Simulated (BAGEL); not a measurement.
# RI-MP2/def2-SVP (density fitting with svp-jkfit) run of Cu2 (SMILES [Cu][Cu])

Aim: the energy difference between two shapes of Cu2 at RI-MP2/def2-SVP (density fitting with svp-jkfit), from 2 runs. 

Program for the calculation: BAGEL 1.2.2.

5 further runs of the same task are left out: 2 that didn't finish, 3 set aside as unsound or not needed.

**Experimental background.**

The values below describe the free Cu₂ molecule and are all taken from reference works. The spectroscopic constants refer to its ¹Σg⁺ ground state.

Supersonic beam spectroscopy, applied to dimers in a jet, gives a first ionisation potential of 7.894 ± 0.015 eV [2]. A second compilation lists 7.90 eV [1], the same within that uncertainty. The jet work also gives a harmonic stretching frequency of 266.1 cm⁻¹ [2]. Compiled spectroscopic data put ωe at 266.4 cm⁻¹ [6], while another value from gas-phase spectroscopy is 264.55 cm⁻¹ [3]. These three frequencies span just under 2 cm⁻¹.

Optical spectroscopy of the gas-phase dimer gives an equilibrium bond length of 2.220 Å [2]. A compiled distance of 4.19 a.u. [7] agrees with this to within 0.01 Å. Another compilation has 2.21 Å [6], slightly below the usual 2.22 Å and possibly truncated, so 2.220 Å is the better reference.

High-temperature mass spectrometry gives a dissociation energy D₀ of 2.04 eV, corrected to 0 K with partition functions [3]. Compiled bond energies of 46 kcal/mol [4] and 45 ± 2 kcal/mol [5] correspond to about 2.0 eV, and the mass-spectrometric result lies right at the upper limit of the range quoted for the latter. A well depth Dₑ calculated with fixed nuclei should be compared with D₀ only after subtracting the zero-point energy of the stretch, about 0.02 eV.

Thermochemical tables give a standard enthalpy of formation of 484.2 kJ/mol for the gaseous dimer [8]. This is measured from solid copper, so it combines the cost of vaporising two atoms with the energy regained when they bind, and is not itself a bond energy.

Sources

[1] a printed reference work, on ionic radii, ionisation potentials and electron affinities
[2] a printed reference work, on bond lengths and energies of transition metal dimers
[3] a printed reference work, on spectroscopic constants of transition-metal dimer molecules
[4] a printed reference work, on lone pairs, electronegativity and diatomic bond energies
[5] a printed reference work, on relativistic effects in heavy metal hydrides and dimers
[6] a printed reference work, on molecular orbitals and spectroscopic parameters of dimers
[7] a printed reference work, on real-space finite-difference calculations of diatomic molecules
[8] a printed reference work, on standard thermodynamic properties of inorganic substances

The runs below aren't set against these values.

### 1 The structure to begin with

Cu2 has 2 atoms, charge 0, and is taken as a singlet. SMILES: `[Cu][Cu]`. Geometry: the measured bond length.

Bond lengths: Cu1–Cu2 2.220 Å.

### 2 A single-point energy at RI-MP2/def2-SVP (density fitting with svp-jkfit)

Input file mp2.json:

```json
{ "bagel" : [

{
  "title" : "molecule",
  "basis" : "svp",
  "df_basis" : "svp-jkfit",
  "angstrom" : true,
  "finite_nucleus" : true,
  "geometry" : [
    { "atom" : "Cu", "xyz" : [       0.000000,       0.000000,       0.000000 ] },
    { "atom" : "Cu", "xyz" : [       0.000000,       0.000000,       2.219700 ] }
  ]
},

{ "title" : "hf", "thresh" : 1.0e-6 },

{ "title" : "mp2", "ncore" : 10 }

]}
```

On the command line:

```bash
$ BAGEL_NUM_THREADS=1 BAGEL mp2.json > mp2.out
```

Standard output:

```text
* using 1 threads per process

  ===============================================================
  ===============================================================

  *** Geometry ***

  { "atom" : "Cu", "xyz" : [      0.000000,      0.000000,      0.000000 ] },
  { "atom" : "Cu", "xyz" : [      0.000000,      0.000000,      4.194625 ] },

  Number of auxiliary basis functions:      528

  Since a DF basis is specified, we compute 2- and 3-index integrals:
    o Being stored without compression. Storage requirement is 0.016 GB

  Number of basis functions:       62
  Number of electrons      :       58

    * METHOD: MOLECULE                             0.26

  *** RHF ***

  === Nuclear Repulsion ===
   200.4946768363

      * DIIS with orbital gradients will be used.

  === RHF iteration (svp) ===
      0      -3276.53356060          0.04791540           0.07
      1      -3274.58792002          0.09172216           0.06
      2      -3277.36774969          0.00594505           0.06
      3      -3277.38282907          0.00125991           0.07
      4      -3277.38402512          0.00039705           0.06
      5      -3277.38436433          0.00013536           0.07
      6      -3277.38441831          0.00005452           0.06
      7      -3277.38442616          0.00000715           0.06
      8      -3277.38442628          0.00000256           0.06
      9      -3277.38442629          0.00000074           0.06
    * SCF iteration converged.

    * Permanent dipole moment:
           (   -0.000000,    -0.000000,     0.000000) a.u.

    * METHOD: HF                                   0.80

  *** RHF ***

  === Nuclear Repulsion ===
   200.4946768363

      * DIIS with orbital gradients will be used.

  === RHF iteration (svp) ===
      0      -3277.38442629          0.00000058           0.06
      1      -3277.38442629          0.00000055           0.06
      2      -3277.38442629          0.00000006           0.06
      3      -3277.38442629          0.00000000           0.06
    * SCF iteration converged.

    * Permanent dipole moment:
           (   -0.000000,    -0.000000,     0.000000) a.u.

  === DF-MP2 calculation ===

    * freezing 10 orbitals
    * 3-index integral transformation done
    * assembly done

      MP2 correlation energy:   -0.7602067687      0.03

      MP2 total energy:       -3278.1446330597

    * METHOD: MP2                                  0.35

  ===============================================================
```

Run time: 1.6 s. Hardware: 1 thread of Arm Neoverse V1, shared host; peak memory 0.21 GiB.

### 3 The distorted shape, same level

Input file input.json:

```json
{ "bagel": [

{
  "title": "molecule",
  "basis": "svp",
  "df_basis": "svp-jkfit",
  "angstrom": true,
  "finite_nucleus": true,
  "geometry": [
    { "atom": "Cu", "xyz": [      -0.007129,      -0.023784,      -0.038137 ] },
    { "atom": "Cu", "xyz": [       0.004179,      -0.041579,       2.197133 ] }
  ]
},

{ "title": "hf", "thresh": 1.0e-6 },

{ "title": "mp2", "ncore": 10 }

]}
```

On the command line:

```bash
$ BAGEL_NUM_THREADS=1 BAGEL input.json > input.out
```

Standard output:

```text
* using 1 threads per process

  ===============================================================
  ===============================================================

  *** Geometry ***

  { "atom" : "Cu", "xyz" : [     -0.013472,     -0.044945,     -0.072068 ] },
  { "atom" : "Cu", "xyz" : [      0.007897,     -0.078573,      4.151980 ] },

  Number of auxiliary basis functions:      528

  Since a DF basis is specified, we compute 2- and 3-index integrals:
    o Being stored without compression. Storage requirement is 0.016 GB

  Number of basis functions:       62
  Number of electrons      :       58

    * METHOD: MOLECULE                             0.27

  *** RHF ***

  === Nuclear Repulsion ===
   199.0892545252

      * DIIS with orbital gradients will be used.

  === RHF iteration (svp) ===
      0      -3276.53393614          0.04789669           0.07
      1      -3274.60362146          0.09151295           0.07
      2      -3277.36864264          0.00587006           0.07
      3      -3277.38350073          0.00124381           0.06
      4      -3277.38469376          0.00039577           0.07
      5      -3277.38503847          0.00013754           0.07
      6      -3277.38509437          0.00005456           0.07
      7      -3277.38510224          0.00000712           0.07
      8      -3277.38510237          0.00000254           0.07
      9      -3277.38510238          0.00000073           0.07
    * SCF iteration converged.

    * Permanent dipole moment:
           (   -0.000000,     0.000000,    -0.000000) a.u.

    * METHOD: HF                                   0.82

  *** RHF ***

  === Nuclear Repulsion ===
   199.0892545252

      * DIIS with orbital gradients will be used.

  === RHF iteration (svp) ===
      0      -3277.38510238          0.00000058           0.07
      1      -3277.38510238          0.00000055           0.07
      2      -3277.38510238          0.00000006           0.06
      3      -3277.38510238          0.00000000           0.06
    * SCF iteration converged.

    * Permanent dipole moment:
           (   -0.000000,     0.000000,    -0.000000) a.u.

  === DF-MP2 calculation ===

    * freezing 10 orbitals
    * 3-index integral transformation done
    * assembly done

      MP2 correlation energy:   -0.7597250772      0.03

      MP2 total energy:       -3278.1448274556

    * METHOD: MP2                                  0.37

  ===============================================================
```

Wall time 1.6 s (1 thread of Arm Neoverse V1, shared host); peak memory 0.21 GiB.

### 4 Summary of results

At RI-MP2/def2-SVP (density fitting with svp-jkfit), 10 core orbitals frozen:

```
                                                     quantity           value
                                    first shape: total energy  -3278.14463 Eh
    first shape: correlation energy (10 core orbitals frozen)      -760.2 mEh
                                distorted shape: total energy  -3278.14483 Eh
distorted shape: correlation energy (10 core orbitals frozen)      -759.7 mEh
                       energy change with the atoms displaced       -0.005 eV
```

What this shows: With the atoms displaced the energy falls by 0.01 eV (0.1 kcal/mol). The first shape isn't relaxed at this level, so the change isn't measured from a minimum.
